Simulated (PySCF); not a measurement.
# SiF2 (SMILES F[Si]F): levels of theory compared

We compute a comparison of 5 runs (HF/3-21G, HF/6-31G, PBE0/def2-SVP, B3LYP/6-31G*, CAM-B3LYP/cc-pVTZ) of SiF2. Input form: a Python script.

The calculation is run with PySCF 2.14.0.

**Experimental background.**

The species is the free difluorosilylene molecule, with a singlet ground state, X ¹A₁. All values are taken from reference works.

Geometry offers the most direct comparison. Microwave spectroscopy gives an equilibrium Si–F distance of 1.590 Å and an equilibrium F–Si–F angle of 100.8° [5], which correspond to the minimum of a calculated potential surface. The effective r₀ angle is 101.0° [4]. The rotational constants A₀ = 1.021, B₀ = 0.294 and C₀ = 0.228 cm⁻¹ [4] belong to the ground vibrational level, so constants computed from a static geometry differ from them by vibrational averaging.

For the gas, the symmetric stretch is given as 853 cm⁻¹ and the bend as 344 cm⁻¹ [3]. A second compilation puts the bend at 345 cm⁻¹, listed with matrix data but possibly from gas-phase work, and the symmetric and antisymmetric stretches of the matrix-isolated molecule at 851.5 and 864.6 cm⁻¹ [2]. These are observed fundamentals. Harmonic frequencies should lie above them, by roughly 10 cm⁻¹ for the stretches and less for the bend. The matrix values also contain a shift due to the host, which a calculation on the free molecule leaves out.

The electric dipole moment of the singlet is 1.23 ± 0.02 D [1].

Two excited states have r₀ structures from electronic spectroscopy. The triplet ³B₁ has a bond length of 1.586 Å and an angle of 113.1°, and the singlet ¹B₁ has 1.601 Å and 115.9° [3]. The origin T₀₀ of the triplet lies 26319.478 cm⁻¹ above the ground state [3]. It connects the lowest vibrational levels of the two states, so its counterpart is the adiabatic energy difference corrected for the change in zero-point energy, not the vertical excitation energy. The singlet A ¹B₁ is excited from the ground state at 225 nm in laser-induced fluorescence on fluorine-containing plasmas [6]. That wavelength marks a vibronic transition and is likewise no measure of the vertical energy.

The enthalpy of formation is much less settled. The values for the gas are −638 ± 6 kJ/mol at 298 K [9], −619 ± 17 kJ/mol from tensimetric work [7], −587.85 kJ/mol [8] and −582 kJ/mol from transpiration measurements [7]. The first two agree within their uncertainties. The last two are older values and carry less weight. With 56 kJ/mol between the extremes, the set can expose a gross error in a computed enthalpy but cannot rank good methods.

The first ionisation energy of 11.29 ± 0.1 eV, from retarding-potential-difference electron impact [10], is an old threshold. Later values are lower, near 10.8 eV, and it is a poor target for calculation.

Sources

[1] a printed reference work, on gas-phase electric dipole moments of inorganic molecules
[2] a printed reference work, on vibrational frequencies of triatomic metal halides
[3] a printed reference work, on spectroscopy of triatomic heavy carbene analogs
[4] a printed reference work, on rotational constants and geometry of small molecules
[5] a printed reference work, on gas-phase molecular structures of inorganic molecules
[6] a printed reference work, on laser-induced fluorescence detection of plasma species
[7] a printed reference work, on structures and heats of formation of silylenes
[8] a printed reference work, on thermochemical and exergy tables of inorganic chemicals
[9] a printed reference work, on enthalpies of formation of free radicals
[10] a printed reference work, on ionization and appearance potentials of silicon compounds

This is context; the session makes no direct comparison.

## Step 1: Starting point

SiF2 has 3 atoms, charge 0, and is taken as a singlet. As SMILES, `F[Si]F`. Geometry: relaxed at GFN2-xTB.

Bond lengths: Si1–F2 1.617 Å, Si1–F3 1.616 Å. Angles: F2–Si1–F3 92.6°.

## Step 2: Energy and forces at HF/3-21G (run 1)

Input file mol.xyz:

```xyz
3
F2Si
Si     0.004220    -0.007680    -0.744810
F      1.165930    -0.017340     0.380560
F     -1.170150     0.025020     0.364240
```

Input file input.py:

```python
# SiF2
from pyscf import gto

system = gto.Mole()
system.atom = 'mol.xyz'
system.max_memory = 1860
system.charge = 0
system.basis = '3-21g'
system.verbose = 4
system.build()

mf = system.RHF()
mf.conv_tol = 1e-10
mf.kernel()
if not mf.converged:
    mf = mf.newton().run(mf.mo_coeff, mf.mo_occ)

etot = mf.e_tot
print('Final energy', etot)
grad = mf.nuc_grad_method().kernel()
dip = mf.dip_moment()
pop, q = mf.mulliken_pop()
```

Command:

```console
$ OMP_NUM_THREADS=1 python input.py
```

Output:

```text
PySCF version 2.14.0

[INPUT] num. atoms = 3
[INPUT] num. electrons = 32
[INPUT] charge = 0
[INPUT] spin (= nelec alpha-beta = 2S) = 0
[INPUT] symmetry False subgroup None
[INPUT] Mole.unit = angstrom
[INPUT] Symbol           X                Y                Z      unit          X                Y                Z       unit  Magmom
[INPUT]  1 Si     0.004220000000  -0.007680000000  -0.744810000000 AA    0.007974644246  -0.014513096637  -1.407486914837 Bohr   0.0
[INPUT]  2 F      1.165930000000  -0.017340000000   0.380560000000 AA    2.203288380414  -0.032767851000   0.719154173964 Bohr   0.0
[INPUT]  3 F     -1.170150000000   0.025020000000   0.364240000000 AA   -2.211263024660   0.047280947637   0.688313843612 Bohr   0.0

[... 46 lines left out ...]
converged SCF energy = -485.299592405474
Final energy -485.29959240547413
[... 9 lines left out ...]
Dipole moment(X, Y, Z, Debye):  0.00715, -0.02202, -2.14387
[... 35 lines left out ...]
charge of    2F =     -0.55008
```

Wall time 0.93 s (1 thread of Arm Neoverse V1, shared host); peak memory 0.12 GiB.

## Step 3: Energy and forces at HF/6-31G (run 2)

Input file run.py:

```python
# SiF2
from pyscf import gto, scf

molecule = gto.M(
    atom='''
Si       0.004220      -0.007680      -0.744810
F        1.165930      -0.017340       0.380560
F       -1.170150       0.025020       0.364240
''',
    verbose=3,
    spin=0,
    basis='6-31g',
    max_memory=1860,
)

mf = scf.RHF(molecule)
mf.conv_tol = 1e-10
mf.kernel()
if not mf.converged:
    mf = mf.newton().run(mf.mo_coeff, mf.mo_occ)

energy = mf.e_tot
print('E = %.10f Eh' % energy)
grad = mf.nuc_grad_method().kernel()
mf.analyze()
```

Command:

```console
$ OMP_NUM_THREADS=1 python run.py
```

Output:

```text
converged SCF energy = -487.786019547067
E = -487.7860195471 Eh
--------------- RHF gradients ---------------
         x                y                z
0 Si    -0.0013214872     0.0005202840     0.0486103887
1 F    -0.0385506226     0.0004559823    -0.0240788557
2 F     0.0398721098    -0.0009762663    -0.0245315330
----------------------------------------------
**** MO energy ****
MO #1   energy= -68.9135021318502  occ= 2
MO #2   energy= -26.28801905989    occ= 2
MO #3   energy= -26.2874942078766  occ= 2
MO #4   energy= -6.2661074857368   occ= 2
MO #5   energy= -4.36733238564347  occ= 2
MO #6   energy= -4.36635537661585  occ= 2
MO #7   energy= -4.3653429560456   occ= 2
MO #8   energy= -1.6134741589007   occ= 2
MO #9   energy= -1.57906679604661  occ= 2
MO #10  energy= -0.780745947142207 occ= 2
MO #11  energy= -0.686380164996476 occ= 2
MO #12  energy= -0.685299770851572 occ= 2
MO #13  energy= -0.672677321178504 occ= 2
MO #14  energy= -0.635130010776668 occ= 2
MO #15  energy= -0.618796006566672 occ= 2
MO #16  energy= -0.431999373347452 occ= 2
MO #17  energy= 0.0195699186154505 occ= 0
MO #18  energy= 0.115207013181135  occ= 0
MO #19  energy= 0.186152459566394  occ= 0
MO #20  energy= 0.294341466723716  occ= 0
MO #21  energy= 0.348158037461815  occ= 0
MO #22  energy= 0.460346518623257  occ= 0
MO #23  energy= 0.513529262768906  occ= 0
MO #24  energy= 1.38922054021781   occ= 0
MO #25  energy= 1.50354090109006   occ= 0
MO #26  energy= 1.5285543713901    occ= 0
MO #27  energy= 1.61966070674375   occ= 0
MO #28  energy= 1.67842844645642   occ= 0
MO #29  energy= 1.72338426726576   occ= 0
MO #30  energy= 1.97027382713627   occ= 0
MO #31  energy= 2.08542090938726   occ= 0
 ** Mulliken atomic charges  **
charge of    0Si =      1.04231
charge of    1F =     -0.52137
charge of    2F =     -0.52094
Dipole moment(X, Y, Z, Debye):  0.01042, -0.02825, -2.74922
```

It took 1.4 s on 1 thread of Arm Neoverse V1, shared host; peak memory 0.12 GiB.

## Step 4: Energy and forces at PBE0/def2-SVP (run 3)

Input file calc.py:

```python
import pyscf.grad
from pyscf import gto, dft

mol = gto.Mole()
mol.atom = [
    ('Si', (0.004220, -0.007680, -0.744810)),
    ('F', (1.165930, -0.017340, 0.380560)),
    ('F', (-1.170150, 0.025020, 0.364240)),
]
mol.basis = 'def2-svp'
mol.charge = 0
mol.verbose = 3
mol.max_memory = 1860
mol.build()

calc0 = dft.RKS(mol)
calc0.xc = 'pbe0'
calc0.grids.level = 5
calc0.conv_tol = 1e-10
calc0.kernel()
if not calc0.converged:
    calc0 = calc0.newton().run(calc0.mo_coeff, calc0.mo_occ)

etot = calc0.e_tot
print(f'total energy: {etot:.8f} hartree')
grad = calc0.Gradients().kernel()
dip = calc0.dip_moment()
pop, q = calc0.mulliken_pop()
```

Command:

```console
$ OMP_NUM_THREADS=1 python calc.py
```

Output:

```text
converged SCF energy = -488.69231148202
total energy: -488.69231148 hartree
--------------- RKS gradients ---------------
         x                y                z
0 Si    -0.0008207482    -0.0000269490    -0.0041078003
1 F    -0.0166209262     0.0003228006     0.0023494523
2 F     0.0174507544    -0.0002904156     0.0017682453
----------------------------------------------
Dipole moment(X, Y, Z, Debye):  0.00230, -0.01543, -1.50768
 ** Mulliken pop  **
pop of  0 Si 1s           1.99943
pop of  0 Si 2s           1.98699
pop of  0 Si 3s           1.26200
pop of  0 Si 4s           0.56265
pop of  0 Si 2px          1.97384
pop of  0 Si 2py          1.97121
pop of  0 Si 2pz          1.97733
pop of  0 Si 3px          0.27652
pop of  0 Si 3py          0.13864
pop of  0 Si 3pz          0.43077
pop of  0 Si 4px          0.07846
pop of  0 Si 4py          0.12834
pop of  0 Si 4pz          0.23531
pop of  0 Si 3dxy         0.05014
pop of  0 Si 3dyz         0.03657
pop of  0 Si 3dz^2        0.05778
pop of  0 Si 3dxz         0.09652
pop of  0 Si 3dx2-y2      0.05513
pop of  1 F 1s            1.99021
pop of  1 F 2s            1.12839
pop of  1 F 3s            0.79666
pop of  1 F 2px           1.12202
pop of  1 F 2py           1.10471
pop of  1 F 2pz           1.11160
pop of  1 F 3px           0.67679
pop of  1 F 3py           0.73181
pop of  1 F 3pz           0.67479
pop of  1 F 3dxy          0.00064
pop of  1 F 3dyz          0.00062
pop of  1 F 3dz^2         0.00098
pop of  1 F 3dxz          0.00182
pop of  1 F 3dx2-y2       0.00071
pop of  2 F 1s            1.99021
pop of  2 F 2s            1.12845
pop of  2 F 3s            0.79620
pop of  2 F 2px           1.12110
pop of  2 F 2py           1.10464
pop of  2 F 2pz           1.11303
pop of  2 F 3px           0.67475
pop of  2 F 3py           0.73148
pop of  2 F 3pz           0.67594
pop of  2 F 3dxy          0.00066
pop of  2 F 3dyz          0.00061
pop of  2 F 3dz^2         0.00097
pop of  2 F 3dxz          0.00183
pop of  2 F 3dx2-y2       0.00073
 ** Mulliken atomic charges  **
charge of    0Si =      0.68235
charge of    1F =     -0.34175
charge of    2F =     -0.34060
```

It took 5.7 s on 1 thread of Arm Neoverse V1, shared host; peak memory 0.48 GiB.

Run 4 isn't shown in full; the table further down has it.

## Step 5: Energy and gradient at CAM-B3LYP/cc-pVTZ (run 5)

Input file job.py:

```python
# SiF2
from pyscf import gto, dft

molecule = gto.M(
    atom='''
Si       0.004220      -0.007680      -0.744810
F        1.165930      -0.017340       0.380560
F       -1.170150       0.025020       0.364240
''',
    max_memory=1860,
    charge=0,
    basis='cc-pvtz',
    verbose=3,
)

mf = dft.RKS(molecule)
mf.xc = 'cam-b3lyp'
mf.conv_tol = 1e-10
mf.grids.level = 5
mf.kernel()
if not mf.converged:
    mf = mf.newton().run(mf.mo_coeff, mf.mo_occ)

e_final = mf.e_tot
print('E(%s) = %.9f' % ('CAM-B3LYP', e_final))
grad = mf.nuc_grad_method().kernel()
dip = mf.dip_moment()
pop, q = mf.mulliken_pop()
```

Command:

```console
$ OMP_NUM_THREADS=1 python job.py
```

Output:

```text
converged SCF energy = -489.325923225489
[... 7 lines left out ...]
Dipole moment(X, Y, Z, Debye):  0.00227, -0.01643, -1.60556
[... 98 lines left out ...]
charge of    2F =     -0.26957
```

It took 27 s on 1 thread of Arm Neoverse V1, shared host; peak memory 0.91 GiB.

## Step 6: Overview of the runs

```csv
run,level,integration grid,Cartesian functions,energy (Eh),dipole moment (D),HOMO energy (eV),LUMO energy (eV),wall time
1,HF/3-21G,–,no,-485.299592,2.14,-11.25,1.07,0.93 s
2,HF/6-31G,–,no,-487.786020,2.75,-11.76,0.53,1.4 s
3,PBE0/def2-SVP,5,no,-488.692311,1.51,-8.46,-2.08,5.7 s
4,B3LYP/6-31G* (Cartesian functions),5,yes,-489.255655,1.39,-8.13,-2.14,6.6 s
5,CAM-B3LYP/cc-pVTZ,5,no,-489.325923,1.61,-9.91,-1.07,27 s
```

## Step 7: What came out

| quantity | value |
| --- | --- |
| run 5: total energy | -489.32592 Eh |
| run 5: dipole moment | 1.61 D |
| run 5: HOMO energy | -9.91 eV |
| run 5: LUMO energy | -1.07 eV |
| run 5: HOMO–LUMO gap | 8.85 eV |
| run 5: largest force on an atom | 1.028 eV/Å |

In words: The dipole moment (its size) runs from 1.39 D (B3LYP/6-31G*) to 2.75 D (HF/6-31G). The two ends differ in method and basis. The HOMO–LUMO gap runs from 5.98 eV (B3LYP/6-31G*) to 12.31 eV (HF/3-21G). Totals of different functionals can't be ranked against each other. All runs together took 42 s, the longest 27 s.
